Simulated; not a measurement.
# YbSe: the cost of one run

Computed with an electronic-structure code (DFT PBE+U (U_eff = 6 eV on Yb 4f), scalar-relativistic, plane waves, PAW, unless a step's input says otherwise).

These runs use a low cutoff (300 eV) and a coarse mesh on purpose, to show what cheap settings give: their numbers aren't properties of the material.

## Step 1: The structure to begin with

Symmetry: Fm-3m, No. 225, cubic system. The conventional cell has a = 5.867 Å, b = 5.867 Å, c = 5.867 Å, α = 90.00°, β = 90.00°, γ = 90.00°. Yb (site symmetry m-3m) is surrounded by 6 Se at 2.93 Å. Around Se (site symmetry m-3m) lie 6 Yb at 2.93 Å.

Coordinates:

```xyz
2
Lattice="0.0000 2.9335 2.9335 2.9335 0.0000 2.9335 2.9335 2.9335 0.0000" Properties=species:S:1:pos:R:3 pbc="T T T"
Yb    0.0000    0.0000    0.0000
Se    2.9335    2.9335    2.9335
```

## Step 2: At the starting volume

Contents of input.yaml:

```yaml
crystal:
  lattice:
    - [0.0, 2.9335, 2.9335]
    - [2.9335, 0.0, 2.9335]
    - [2.9335, 2.9335, 0.0]
  atoms:
    - { symbol: Yb, position: [0.0, 0.0, 0.0] }
    - { symbol: Se, position: [0.5, 0.5, 0.5] }
basis:
  ecutwfc: 300
  ecutrho_ratio: 4
kpoints:
  mp_grid: { grid: [6, 6, 6] }
hamiltonian:
  xc: pbe
  hubbard: { sites: [{ species: Yb, l: f, u_eff: 6.0 }] }
scf:
  occupations: { method: gaussian, width: 0.05 }
output:
  forces: true
  stress: true
  eigenvalues: true
  populations: true
  hubbard: { sites: [{ species: Yb, l: f }] }
```

Launch:

```
$ dft run input.yaml --threads 1 --pin off --max-ram 2560MiB --backend cpu --events-out ev --progress --plain --runs-dir out
```

What time and memory should one allow on 1 thread of Intel Xeon Platinum 8259CL at 2.50GHz (Skylake/Cascade Lake), shared host?

About 4.6 s, with a peak of 0.37 GiB.
